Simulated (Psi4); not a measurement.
**F2 (fluorine) at PBE/cc-pVTZ**

Aim: the vertical singlet–triplet gap of F2 (fluorine) at PBE/cc-pVTZ, from 2 runs. 

The results are computed with Psi4 1.11.

4 further runs of the same task are left out: 4 that didn't finish.

**What is known from experiment.**

The values below, for gaseous F₂ in its electronic ground state, are compiled in reference works and serve as a guide rather than as fine tests. The bond dissociation energy is given as 37.8 kcal/mol at 298 K [1], 156 kJ/mol [3] and 1.66 eV [2]. The last exceeds the usual zero-kelvin value of 1.60 eV by about the zero-point energy. A static calculation without spin–orbit coupling gives a well deeper than the zero-kelvin dissociation energy by about 0.09 eV: some 0.06 eV is zero-point energy, and 0.03 eV comes from the spin–orbit lowering of the two separated atoms. The dissociation enthalpy at 298 K lies about 0.04 eV above the zero-kelvin value.

The equilibrium bond length is 1.4119 Å from Raman spectroscopy [4], also listed as 1.41 Å [2]. An old value of 1.435 Å [5] is too long. The rotational constant, 0.89 cm⁻¹ [9], agrees with the shorter distance; the longer one would give about 0.86 cm⁻¹.

For the stretching vibration, the harmonic constant is 916.6 cm⁻¹ [2], and this is the number to set beside a harmonic calculation. An older value of 892 cm⁻¹ [8] lies near the observed fundamental, which anharmonicity places some 20 cm⁻¹ below the harmonic constant.

The first ionisation energy is 15.686 eV [2] or, rounded, 15.7 eV [6]; an old value of 15.83 eV [7] is high against the usual 15.7 eV. The electron affinity is 2.96 eV [10], an older value slightly below the usual 3.0–3.1 eV. It is to be compared with a calculation in which the anion is relaxed to its own, much longer bond length. The polarizability volume is 1.3 Å³ [11], a rounded older value.

Sources

[1] a printed reference work, on bond dissociation energies of gaseous molecules
[2] a printed reference work, on atomic polarizabilities and spectroscopic constants of diatomic molecules
[3] a printed reference work, on preparation and properties of halogen fluorides
[4] a printed reference work, on bond lengths and angles of gas-phase inorganic molecules
[5] a printed reference work, on semiempirical orbital calculations compared with observed diatomic molecules
[6] a printed reference work, on Hartree-Fock wave functions of diatomic molecules
[7] a printed reference work, on ionisation energies of atoms and small molecules
[8] a printed reference work, on real-space finite-difference calculations of diatomic molecules
[9] a printed reference work, on rotational energy levels and spectroscopy of linear molecules
[10] a printed reference work, on molecular dipole moments, polarizabilities and electron affinities
[11] a printed reference work, on intermolecular forces, dipole moments and molecular polarizabilities

The runs below aren't set against these values.

**1. The structure to begin with**

F2 has 2 atoms, charge 0, and is taken as a singlet. As SMILES, `FF`. The shape is that of a PBE0-D4/def2-TZVP optimisation.

Bond lengths: F1–F2 1.376 Å.

**2. A single-point energy at PBE/cc-pVTZ**

Input file job.py:

```python
import psi4

psi4.set_memory('1600 MB')
psi4.set_num_threads(1)
psi4.core.set_output_file('f2.out', False)

geom = psi4.geometry("""
F     -1.10341108     0.40137783    -0.55746921
F      1.10341108    -0.40137783     0.55746921
units bohr
symmetry c1
""")

psi4.set_options({
    'puream': True,
    'e_convergence': 1e-09,
    'd_convergence': 1e-08,
    'scf_type': 'pk',
    'dft_radial_points': 99,
    'dft_spherical_points': 590,
})

e_tot, wfn = psi4.energy("pbe/cc-pVTZ", return_wfn=True)
print(f'total energy {e_tot:.8f} hartree = {e_tot * 27.211386:.5f} eV')
```

Run with:

```console
python job.py
```

f2.out:

```text
[...]
  Running in c1 symmetry.
[...]
  Nuclear repulsion =   31.159450805153512
[...]
  Multiplicity = 1
[...]
  Nalpha       = 9
  Nbeta        = 9
[...]
    Number of basis functions: 60
[...]
   @RKS iter   1:  -199.39625014365851   -1.81195e-01   3.86964e-03 DIIS/ADIIS
[...]
   @RKS iter   7:  -199.40814253554319   -3.83693e-12   2.71119e-09 DIIS
[...]
    Orbital Energies [Eh]
    ---------------------
    Doubly Occupied:
       1A    -24.354262     2A    -24.354250     3A     -1.257061
       4A     -0.997370     5A     -0.562190     6A     -0.468903
       7A     -0.468903     8A     -0.330738     9A     -0.330738
[...]
  @RKS Final Energy:  -199.40814253554319
   => Energetics <=
    Nuclear Repulsion Energy =             31.1594508051535115
    One-Electron Energy =                -340.2039324412306769
    Two-Electron Energy =                 130.2262907315202085
    DFT Exchange-Correlation Energy =     -20.5899516309862065
    Empirical Dispersion Energy =           0.0000000000000000
    VV10 Nonlocal Energy =                  0.0000000000000000
    Total Energy =                       -199.4081425355431918
[...]
 Multipole Moments:
 ------------------------------------------------------------------------------------
     Multipole            Electronic (a.u.)      Nuclear  (a.u.)        Total (a.u.)
 ------------------------------------------------------------------------------------
 L = 1.  Multiply by 2.5417464519 to convert [e a0] to [Debye]
 Dipole X            :          0.0000000            0.0000000            0.0000000
 Dipole Y            :         -0.0000000            0.0000000           -0.0000000
 Dipole Z            :          0.0000000            0.0000000            0.0000000
 Magnitude           :                                                    0.0000000
[...]
```

On the terminal:

```text
total energy -199.40814254 hartree = -5426.17194 eV
```

It took 4.8 s on 1 thread of Intel Xeon Platinum 8259CL at 2.50GHz (Skylake/Cascade Lake), shared host; peak memory 0.43 GiB.

**3. The triplet: energy and gradient at UPBE/cc-pVTZ**

Input file input.inp:

```
memory 1.6 GB

molecule molecule1 {
  0 3
  F     -0.583900     0.212400    -0.295000
  F      0.583900    -0.212400     0.295000
  symmetry c1
}

set {
  basis cc-pVTZ
  reference uks
  puream true
  e_convergence 1e-09
  d_convergence 1e-08
  scf_type pk
  dft_radial_points 99
  dft_spherical_points 590
  maxiter 100
}

e, wfn = gradient("pbe", return_wfn=True)
oeprop(wfn, "WIBERG_LOWDIN_INDICES", "MAYER_INDICES", "MULLIKEN_CHARGES")
print_variables()
```

Run with:

```console
psi4 input.inp input.out -n 1
```

input.out (excerpt; [...] marks lines left out):

```text
[...]
  Running in c1 symmetry.
[...]
  Nuclear repulsion =   31.159450748216873
[...]
  Multiplicity = 3
[...]
  Nalpha       = 10
  Nbeta        = 8
[...]
    Number of basis functions: 60
[...]
   @UKS iter   1:  -199.26987248941847   -5.48176e-02   3.58514e-03 ADIIS/DIIS
[...]
   @UKS iter   8:  -199.28139161730672   -7.67386e-13   2.57036e-09 DIIS
[...]
   @S^2 Observed:                2.003329578E+00
[...]
  @UKS Final Energy:  -199.28139161730672
   => Energetics <=
    Nuclear Repulsion Energy =             31.1594507482168730
    One-Electron Energy =                -340.3195538357404075
    Two-Electron Energy =                 130.5301302300784982
    DFT Exchange-Correlation Energy =     -20.6514187598617127
    Empirical Dispersion Energy =           0.0000000000000000
    VV10 Nonlocal Energy =                  0.0000000000000000
    Total Energy =                       -199.2813916173067241
[...]
 Multipole Moments:
 ------------------------------------------------------------------------------------
     Multipole            Electronic (a.u.)      Nuclear  (a.u.)        Total (a.u.)
 ------------------------------------------------------------------------------------
 L = 1.  Multiply by 2.5417464519 to convert [e a0] to [Debye]
 Dipole X            :         -0.0000000            0.0000000           -0.0000000
 Dipole Y            :          0.0000000            0.0000000            0.0000000
 Dipole Z            :          0.0000000            0.0000000            0.0000000
 Magnitude           :                                                    0.0000000
[...]
  -Total Gradient:
     Atom            X                  Y                   Z
    ------   -----------------  -----------------  -----------------
       1        0.309724709956    -0.000000000000    -0.000000000000
       2       -0.309724709956    -0.000000000000    -0.000000000000
[...]
  Mulliken Charges: (a.u.)
   Center  Symbol    Alpha    Beta     Spin     Total
       1     F     5.00000  4.00000  1.00000  0.00000
       2     F     5.00000  4.00000  1.00000 -0.00000
   Total alpha = 10.00000, Total beta =  8.00000, Total charge = -0.00000
  Mayer Bond Indices:
  Total Bond Index:
  Irrep: 1 Size: 2 x 2
                 1                   2
[...]
```

Wall time 8.1 s (1 thread of Intel Xeon Platinum 8259CL at 2.50GHz (Skylake/Cascade Lake), shared host); peak memory 0.43 GiB.

**4. Summary of results**

Level: PBE/cc-pVTZ.

| quantity | value |
| --- | --- |
| singlet: total energy | -199.40814 Eh |
| singlet: dipole moment | 0.00 D |
| singlet: HOMO energy | -9.00 eV |
| singlet: LUMO energy | -4.83 eV |
| singlet: HOMO–LUMO gap | 4.17 eV |
| triplet: total energy | -199.28139 Eh |
| triplet: dipole moment | 0.00 D |
| triplet: HOMO energy (highest over α and β) | -5.16 eV |
| triplet: ⟨S²⟩ | 2.003 |
| triplet: largest force on an atom | 15.927 eV/Å |
| vertical energy of the triplet above the singlet | 3.449 eV |

At this shape the triplet lies 3.45 eV (333 kJ/mol) above the singlet.
